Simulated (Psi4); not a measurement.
# BHLYP/def2-TZVP run of HNO2 (nitrous acid), part 2 of 2

Psi4 1.11.

### Step 3. The triplet at the same level

hno2.py reads:

```python
import psi4

psi4.set_memory('2200 MB')
psi4.set_num_threads(1)
psi4.core.set_output_file('run.log', False)

m = psi4.geometry("""
0 3
O      0.413650     0.047230     1.437260
N      0.320150    -0.419400     0.377370
O     -0.362650     0.434660    -0.492650
H     -0.371140    -0.062490    -1.321980
symmetry c1
no_reorient
no_com
""")

psi4.set_options({
    'basis': 'def2-TZVP',
    'reference': 'uks',
    'puream': True,
    'e_convergence': 1e-09,
    'd_convergence': 1e-08,
    'scf_type': 'pk',
    'dft_radial_points': 99,
    'dft_spherical_points': 590,
    'maxiter': 100,
})

energy_value, wavefunction = psi4.gradient("bhhlyp", return_wfn=True)
psi4.oeprop(wavefunction, "LOWDIN_CHARGES", "DIPOLE", "MAYER_INDICES")
print('gradient / Eh bohr^-1')
print(energy_value.np.round(6))
print(f'energy = {wavefunction.energy():.10f} Eh')
```

On the command line:

```sh
python hno2.py
```

run.log:

```text
gradient() will perform analytic gradient computation.

   => Loading Basis Set <=

    Name: DEF2-TZVP
    Role: ORBITAL
    Keyword: BASIS

         ---------------------------------------------------------
                                   SCF
                              UKS Reference
                        1 Threads,   2098 MiB Core
         ---------------------------------------------------------

  ==> Geometry <==

    Molecular point group: c1
    Full point group: C1

    Geometry (in Angstrom), charge = 0, multiplicity = 3:

       Center              X                  Y                   Z               Mass
    ------------   -----------------  -----------------  -----------------  -----------------
         O            0.413650000000     0.047230000000     1.437260000000    15.994914619570
         N            0.320150000000    -0.419400000000     0.377370000000    14.003074004430
         O           -0.362650000000     0.434660000000    -0.492650000000    15.994914619570
         H           -0.371140000000    -0.062490000000    -1.321980000000     1.007825032230

  Running in c1 symmetry.

  Rotational constants: A =      2.89150  B =      0.36030  C =      0.32038 [cm^-1]
  Rotational constants: A =  86685.03259  B =  10801.58624  C =   9604.76285 [MHz]
  Nuclear repulsion =   70.553867106049779

  Charge       = 0
  Multiplicity = 3
  Electrons    = 24
  Nalpha       = 13
  Nbeta        = 11

  ==> Algorithm <==

  SCF Algorithm Type is PK.
  DIIS enabled.
  MOM disabled.
  Fractional occupation disabled.
  Guess Type is SAD.
  Energy threshold   = 1.00e-09
  Density threshold  = 1.00e-08
  Integral threshold = 1.00e-12

  ==> Primary Basis <==

  Basis Set: DEF2-TZVP
    Blend: DEF2-TZVP
    Number of shells: 37
    Number of basis functions: 99
    Number of Cartesian functions: 114
    Spherical Harmonics?: true
    Max angular momentum: 3

  ==> DFT Potential <==

   => LibXC <=

    Version 7.1.2

   => Composite Functional: BHANDHLYP <=

    BHandHLYP Hyb-GGA Exchange-Correlation Functional

    Defined through Gaussian implementation.

    Deriv               =              1
    GGA                 =           TRUE
    Meta                =          FALSE

    Exchange Hybrid     =           TRUE
    MP2 Hybrid          =          FALSE

   => Exchange Functionals <=

    0.5000         Becke 88

   => Exact (HF) Exchange <=

    0.5000               HF

   => Correlation Functionals <=

    1.0000   Lee, Yang & Parr

   => LibXC Density Thresholds  <==

    XC_HYB_GGA_XC_BHANDHLYP:  1.00E-15

   => Molecular Quadrature <=

    Radial Scheme          =       TREUTLER
    Pruning Scheme         =           NONE
    Nuclear Scheme         =       TREUTLER

    Blocking Scheme        =         OCTREE
    BS radius alpha        =              1
    Pruning alpha          =              1
    Radial Points          =             99
    Spherical Points       =            590
    Total Points           =         225159
    Total Blocks           =           1714
    Max Points             =            256
    Max Functions          =             98
    Weights Tolerance      =       1.00E-15

  ==> Integral Setup <==

  Using in-core PK algorithm.
   Calculation information:
      Number of atoms:                   4
      Number of AO shells:              37
      Number of primitives:             66
      Number of atomic orbitals:       114
      Number of basis functions:        99

      Integral cutoff                 1.00e-12
      Number of threads:                 1

  Performing in-core PK
  Using 24507450 doubles for integral storage.
  We computed 238161 shell quartets total.
  Whereas there are 247456 unique shell quartets.

  ==> DiskJK: Disk-Based J/K Matrices <==

    J tasked:                  Yes
    K tasked:                  Yes
    wK tasked:                  No
    Memory [MiB]:             1022
    Schwarz Cutoff:          1E-12

  Cached 100.0% of DFT collocation blocks in 0.538 [GiB].

  Minimum eigenvalue in the overlap matrix is 1.0067529949E-03.
  Reciprocal condition number of the overlap matrix is 1.7871907601E-04.
    Using symmetric orthogonalization.

  ==> Pre-Iterations <==

  SCF Guess: Superposition of Atomic Densities via on-the-fly atomic UHF (no occupation information).

   -------------------------
    Irrep   Nso     Nmo
   -------------------------
     A         99      99
   -------------------------
    Total      99      99
   -------------------------

  ==> Iterations <==

                        Total Energy        Delta E     RMS |[F,P]|

   @UKS iter SAD:  -205.16752888468517   -2.05168e+02   0.00000e+00
   @UKS iter   1:  -205.51429081964991   -3.46762e-01   4.67947e-03 DIIS/ADIIS
   @UKS iter   2:  -205.49758184539505    1.67090e-02   5.52306e-03 DIIS/ADIIS
   @UKS iter   3:  -205.59225002446533   -9.46682e-02   7.58566e-04 DIIS/ADIIS
   @UKS iter   4:  -205.59465661648451   -2.40659e-03   4.44415e-04 DIIS/ADIIS
   @UKS iter   5:  -205.59556930937075   -9.12693e-04   1.75177e-04 DIIS/ADIIS
   @UKS iter   6:  -205.59585890715570   -2.89598e-04   1.05061e-04 DIIS/ADIIS
   @UKS iter   7:  -205.59602071670270   -1.61810e-04   5.50778e-05 DIIS
   @UKS iter   8:  -205.59611540384191   -9.46871e-05   1.91750e-05 DIIS
   @UKS iter   9:  -205.59612804376360   -1.26399e-05   5.07471e-06 DIIS
   @UKS iter  10:  -205.59612867143625   -6.27673e-07   1.86998e-06 DIIS
   @UKS iter  11:  -205.59612874108439   -6.96481e-08   5.68210e-07 DIIS
   @UKS iter  12:  -205.59612874663387   -5.54948e-09   1.35768e-07 DIIS
   @UKS iter  13:  -205.59612874698288   -3.49019e-10   5.82246e-08 DIIS
   @UKS iter  14:  -205.59612874702464   -4.17515e-11   3.86178e-08 DIIS
   @UKS iter  15:  -205.59612874703345   -8.81073e-12   1.61694e-08 DIIS
   @UKS iter  16:  -205.59612874703600   -2.55795e-12   3.92647e-09 DIIS
  Energy and wave function converged.

  ==> Post-Iterations <==

   Electrons on quadrature grid:
      Nalpha   =   12.9999999890 ; deviation = -1.100e-08
      Nbeta    =   10.9999999919 ; deviation = -8.073e-09
      Ntotal   =   23.9999999809 ; deviation = -1.907e-08

   @Spin Contamination Metric:   1.953792644E-02
   @S^2 Expected:                2.000000000E+00
   @S^2 Observed:                2.019537926E+00
   @S   Expected:                1.000000000E+00
   @S   Observed:                1.000000000E+00

    Orbital Energies [Eh]
    ---------------------

    Alpha Occupied:

       1A    -19.789194     2A    -19.775780     3A    -14.946717
       4A     -1.407750     5A     -1.228672     6A     -0.828448
       7A     -0.692696     8A     -0.647179     9A     -0.627820
      10A     -0.535101    11A     -0.477050    12A     -0.409962
      13A     -0.276251

    Alpha Virtual:

      14A      0.052292    15A      0.178686    16A      0.240707
      17A      0.334071    18A      0.355308    19A      0.372659
      20A      0.411387    21A      0.455239    22A      0.465347
      23A      0.496429    24A      0.519845    25A      0.559329
      26A      0.571883    27A      0.630717    28A      0.766786
      29A      0.844650    30A      1.021042    31A      1.119509
      32A      1.121049    33A      1.346597    34A      1.360035
      35A      1.455438    36A      1.571600    37A      1.645240
      38A      1.709942    39A      1.750398    40A      1.891092
      41A      1.924199    42A      1.965671    43A      2.054084
      44A      2.073960    45A      2.129736    46A      2.177921
      47A      2.236220    48A      2.253231    49A      2.339043
      50A      2.474998    51A      2.616563    52A      2.720194
      53A      2.740209    54A      2.808243    55A      2.848042
      56A      2.955579    57A      3.082025    58A      3.614372
      59A      3.778167    60A      3.877782    61A      3.929042
      62A      4.004094    63A      4.035712    64A      4.153776
      65A      4.336130    66A      4.610294    67A      4.660928
      68A      4.713118    69A      4.822158    70A      4.875090
      71A      5.111568    72A      5.198283    73A      5.221284
      74A      5.252560    75A      5.269680    76A      5.470386
      77A      5.473966    78A      5.559443    79A      5.729545
      80A      5.995986    81A      6.064370    82A      6.228668
      83A      6.349758    84A      6.373589    85A      6.488092
      86A      6.515912    87A      6.549330    88A      6.788425
      89A      6.822581    90A      6.871204    91A      7.054100
      92A      7.088362    93A      7.224069    94A      7.281329
      95A      7.341366    96A      7.622234    97A     32.256921
      98A     44.067433    99A     44.256909

    Beta Occupied:

       1A    -19.764651     2A    -19.758091     3A    -14.919592
       4A     -1.351424     5A     -1.187752     6A     -0.750408
       7A     -0.631380     8A     -0.575713     9A     -0.543979
      10A     -0.456040    11A     -0.418889

    Beta Virtual:

      12A     -0.108452    13A      0.044658    14A      0.060189
      15A      0.221402    16A      0.252707    17A      0.357735
      18A      0.382780    19A      0.383756    20A      0.424970
      21A      0.458780    22A      0.477767    23A      0.506313
      24A      0.553786    25A      0.588282    26A      0.596183
      27A      0.659946    28A      0.771419    29A      0.856786
      30A      1.050206    31A      1.147109    32A      1.150790
      33A      1.373679    34A      1.377855    35A      1.480971
      36A      1.620184    37A      1.660025    38A      1.732490
      39A      1.779660    40A      1.939422    41A      1.942488
      42A      2.001101    43A      2.078770    44A      2.098045
      45A      2.154355    46A      2.207845    47A      2.272139
      48A      2.279474    49A      2.352856    50A      2.496008
      51A      2.640010    52A      2.743082    53A      2.763635
      54A      2.857282    55A      2.874851    56A      2.989915
      57A      3.114347    58A      3.645313    59A      3.788930
      60A      3.912700    61A      3.969091    62A      4.032333
      63A      4.063492    64A      4.199377    65A      4.352834
      66A      4.651752    67A      4.727963    68A      4.768042
      69A      4.880754    70A      4.898599    71A      5.136820
      72A      5.246516    73A      5.273250    74A      5.278594
      75A      5.297330    76A      5.479494    77A      5.493285
      78A      5.596357    79A      5.761538    80A      6.028546
      81A      6.092886    82A      6.243750    83A      6.437632
      84A      6.461652    85A      6.502551    86A      6.554158
      87A      6.591443    88A      6.814263    89A      6.852942
      90A      6.898604    91A      7.085035    92A      7.116558
      93A      7.255772    94A      7.300129    95A      7.362374
      96A      7.643970    97A     32.279949    98A     44.076988
      99A     44.279069

    Final Occupation by Irrep:
              A
    DOCC [    11 ]
    SOCC [     2 ]
    NA   [    13 ]
    NB   [    11 ]

  @UKS Final Energy:  -205.59612874703600

   => Energetics <=

    Nuclear Repulsion Energy =             70.5538671060497791
    One-Electron Energy =                -421.2103200572692003
    Two-Electron Energy =                 157.6843307394905196
    DFT Exchange-Correlation Energy =     -12.6240065353071031
    Empirical Dispersion Energy =           0.0000000000000000
    VV10 Nonlocal Energy =                  0.0000000000000000
    Total Energy =                       -205.5961287470360048

  UHF NO Occupations:
  HONO-2 :   11  A 1.9943933
  HONO-1 :   12  A 1.0000000
  HONO-0 :   13  A 1.0000000
  LUNO+0 :   14  A 0.0056067
  LUNO+1 :   15  A 0.0020574
  LUNO+2 :   16  A 0.0008396
  LUNO+3 :   17  A 0.0007324

Computation Completed

Properties will be evaluated at   0.000000,   0.000000,   0.000000 [a0]

Properties computed using the SCF density matrix

 Multipole Moments:

 ------------------------------------------------------------------------------------
     Multipole            Electronic (a.u.)      Nuclear  (a.u.)        Total (a.u.)
 ------------------------------------------------------------------------------------

 L = 1.  Multiply by 2.5417464519 to convert [e a0] to [Debye]
 Dipole X            :         -4.4190485            4.3046260           -0.1144224
 Dipole Y            :         -1.9135554            1.6191740           -0.2943814
 Dipole Z            :        -17.6251808           16.7741351           -0.8510458
 Magnitude           :                                                    0.9077620

 ------------------------------------------------------------------------------------

	total time  =         11 seconds =       0.18 minutes

         ------------------------------------------------------------
                                   SCF GRAD
         ------------------------------------------------------------

  ==> Geometry <==

    Molecular point group: c1
    Full point group: C1

    Geometry (in Angstrom), charge = 0, multiplicity = 3:

       Center              X                  Y                   Z               Mass
    ------------   -----------------  -----------------  -----------------  -----------------
         O            0.413650000000     0.047230000000     1.437260000000    15.994914619570
         N            0.320150000000    -0.419400000000     0.377370000000    14.003074004430
         O           -0.362650000000     0.434660000000    -0.492650000000    15.994914619570
         H           -0.371140000000    -0.062490000000    -1.321980000000     1.007825032230

  Nuclear repulsion =   70.553867106049779

  ==> Basis Set <==

  Basis Set: DEF2-TZVP
    Blend: DEF2-TZVP
    Number of shells: 37
    Number of basis functions: 99
    Number of Cartesian functions: 114
    Spherical Harmonics?: true
    Max angular momentum: 3

  ==> DirectJKGrad: Integral-Direct SCF Gradients <==

    Gradient:                    1
    J tasked:                  Yes
    K tasked:                  Yes
    wK tasked:                  No
    Integrals threads:           1
    Schwarz Cutoff:          1E-12

  ==> DFT Potential <==

   => LibXC <=

    Version 7.1.2

   => Composite Functional: BHANDHLYP <=

    BHandHLYP Hyb-GGA Exchange-Correlation Functional

    Defined through Gaussian implementation.

    Deriv               =              1
    GGA                 =           TRUE
    Meta                =          FALSE

    Exchange Hybrid     =           TRUE
    MP2 Hybrid          =          FALSE

   => Exchange Functionals <=

    0.5000         Becke 88

   => Exact (HF) Exchange <=

    0.5000               HF

   => Correlation Functionals <=

    1.0000   Lee, Yang & Parr

   => LibXC Density Thresholds  <==

    XC_HYB_GGA_XC_BHANDHLYP:  1.00E-15

   => Molecular Quadrature <=

    Radial Scheme          =       TREUTLER
    Pruning Scheme         =           NONE
    Nuclear Scheme         =       TREUTLER

    Blocking Scheme        =         OCTREE
    BS radius alpha        =              1
    Pruning alpha          =              1
    Radial Points          =             99
    Spherical Points       =            590
    Total Points           =         225159
    Total Blocks           =           1714
    Max Points             =            256
    Max Functions          =             98
    Weights Tolerance      =       1.00E-15

  -Total Gradient:
     Atom            X                  Y                   Z
    ------   -----------------  -----------------  -----------------
       1       -0.016194698093    -0.018991371154    -0.083904172912
       2        0.011015834168     0.016013905156     0.062063091244
       3        0.003943749356     0.010144654037     0.029330143341
       4        0.001236533450    -0.007167532970    -0.007484948107

	total time  =          4 seconds =       0.07 minutes

Properties will be evaluated at   0.000000,   0.000000,   0.000000 [a0]
OEProp: No title given, name of density matrix used for the following properties is 'SCF alpha density'

 Multipole Moments:

 ------------------------------------------------------------------------------------
     Multipole            Electronic (a.u.)      Nuclear  (a.u.)        Total (a.u.)
 ------------------------------------------------------------------------------------

 L = 1.  Multiply by 2.5417464519 to convert [e a0] to [Debye]
 Dipole X            :         -4.4190485            4.3046260           -0.1144224
 Dipole Y            :         -1.9135554            1.6191740           -0.2943814
 Dipole Z            :        -17.6251808           16.7741351           -0.8510458
 Magnitude           :                                                    0.9077620

 ------------------------------------------------------------------------------------
  Lowdin Charges: (a.u.)
   Center  Symbol    Alpha    Beta     Spin     Total
       1     O     4.37072  3.54054  0.83018  0.08874
       2     N     4.05538  3.14345  0.91193 -0.19883
       3     O     4.16079  3.90843  0.25235 -0.06922
       4     H     0.41312  0.40757  0.00554  0.17931

  Total alpha = 13.00000, Total beta = 11.00000, Total charge = -0.00000

  Mayer Bond Indices:

  Total Bond Index:
  Irrep: 1 Size: 4 x 4

                 1                   2                   3                   4

    1     0.00000000000000     1.69273501176937     0.06282334297528     0.00742557177597
    2     1.69273501176937     0.00000000000000     0.92422349930309     0.01056129544873
    3     0.06282334297528     0.92422349930309     0.00000000000000     0.88292945429715
    4     0.00742557177597     0.01056129544873     0.88292945429715     0.00000000000000

  Alpha Contribution:
  Irrep: 1 Size: 4 x 4

                 1                   2                   3                   4

    1     0.00000000000000     0.44691194483382     0.00542786804432     0.00632908835252
    2     0.44691194483382     0.00000000000000     0.36665677275324     0.00652664959223
    3     0.00542786804432     0.36665677275324     0.00000000000000     0.43918892242325
    4     0.00632908835252     0.00652664959223     0.43918892242325     0.00000000000000

  Beta Contribution:
  Irrep: 1 Size: 4 x 4

                 1                   2                   3                   4

    1     0.00000000000000     1.24582306693554     0.05739547493096     0.00109648342346
    2     1.24582306693554     0.00000000000000     0.55756672654985     0.00403464585649
    3     0.05739547493096     0.55756672654985     0.00000000000000     0.44374053187390
    4     0.00109648342346     0.00403464585649     0.44374053187390     0.00000000000000

  Atomic Valences:

 #  #
 Irrep: 1
      1:    1.762983926520622
      2:    2.627519806521187
      3:    1.869976296575521
      4:    0.900916321521851
```

On the terminal:

```text
gradient / Eh bohr^-1
[[-0.016195 -0.018991 -0.083904]
 [ 0.011016  0.016014  0.062063]
 [ 0.003944  0.010145  0.02933 ]
 [ 0.001237 -0.007168 -0.007485]]
energy = -205.5961287470 Eh
```

Run time: 15 s. Hardware: 1 thread of AMD EPYC 9R45 (Zen 5), shared host; peak memory 0.95 GiB.

### Step 4. Summary of results

The summary covers parts 1 to 2.

At BHLYP/def2-TZVP:

```
                                        quantity          value
                           singlet: total energy  -205.67630 Eh
                          singlet: dipole moment         2.28 D
                            singlet: HOMO energy       -9.82 eV
                            singlet: LUMO energy       -0.78 eV
                          singlet: HOMO–LUMO gap        9.04 eV
               singlet: largest force on an atom     1.259 eV/Å
                           triplet: total energy  -205.59613 Eh
                          triplet: dipole moment         2.31 D
     triplet: HOMO energy (highest over α and β)       -7.52 eV
      triplet: LUMO energy (lowest over α and β)       -2.95 eV
                                   triplet: ⟨S²⟩          2.020
               triplet: largest force on an atom     4.501 eV/Å
vertical energy of the triplet above the singlet       2.181 eV
```

In words: At this shape the triplet lies 2.18 eV (210 kJ/mol) above the singlet. The largest force (singlet) is 1.26 eV/Å: the shape isn't a stationary point for this species at this level.
